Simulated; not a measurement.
# FeClO (Pmmn): seeking the equilibrium cell

Program: an electronic-structure code. Level of theory: DFT PBE+U (U_eff = 4 eV on Fe 3d), scalar-relativistic, plane waves, PAW. These are calculated values, not measurements.

The runs add the D3(BJ) dispersion term to the functional named.

## Step 1: The starting structure

Symmetry: Pmmn, No. 59, orthorhombic system. Conventional cell: a = 3.300 Å, b = 3.750 Å, c = 7.650 Å, α = 90.00°, β = 90.00°, γ = 90.00°. Fe (site symmetry mm2) is surrounded by 4 O at 1.88 to 2.15 Å and 2 Cl at 2.29 Å. Cl (site symmetry mm2) has 2 Fe at 2.29 Å as nearest neighbours. Around O (site symmetry mm2) lie 4 Fe at 1.88 to 2.15 Å.

Structure file:

```xyz
6
Lattice="3.3000 0.0000 0.0000 0.0000 3.7500 0.0000 0.0000 0.0000 7.6500" Properties=species:S:1:pos:R:3 pbc="T T T"
Fe    0.0000    1.8750    0.7421
Fe    1.6500    0.0000    6.9080
Cl    1.6500    1.8750    2.3333
Cl    0.0000    0.0000    5.3167
O     1.6500    1.8750    7.0151
O     0.0000    0.0000    0.6350
```

The moments start at Fe 5.00 μB.

## Step 2: First run, at the start cell

File input.yaml:

```yaml
crystal:
  lattice:
    - [3.3, 0.0, 0.0]
    - [0.0, 3.75, 0.0]
    - [0.0, 0.0, 7.65]
  atoms:
    - { symbol: Fe, position: [0.0, 0.5, 0.097], spin: 5.0 }
    - { symbol: Fe, position: [0.5, 0.0, 0.903], spin: 5.0 }
    - { symbol: Cl, position: [0.5, 0.5, 0.305] }
    - { symbol: Cl, position: [0.0, 0.0, 0.695] }
    - { symbol: O, position: [0.5, 0.5, 0.917] }
    - { symbol: O, position: [0.0, 0.0, 0.083] }
basis:
  ecutwfc: 420
  ecutrho_ratio: 4
kpoints:
  mp_grid: { grid: [4, 4, 2] }
hamiltonian:
  xc: pbe
  hubbard: { sites: [{ species: Fe, l: d, u_eff: 4.0 }] }
  dispersion: d3bj
scf:
  occupations: { method: gaussian, width: 0.05 }
output:
  forces: true
  stress: true
  eigenvalues: true
  populations: true
  hubbard: { sites: [{ species: Fe, l: d }] }
magnetization:
  spin_polarized: true
```

The run is started by

```console
> dft run input.yaml --threads 4 --pin off --max-ram 10240MiB --backend cpu --events-out ev --progress --plain --runs-dir out
```

**Question.** How long does this run take on 4 threads of AMD EPYC 9R45 (Zen 5), shared host, and how much memory does it need?

About 1.7 s, with a peak of 0.59 GiB.
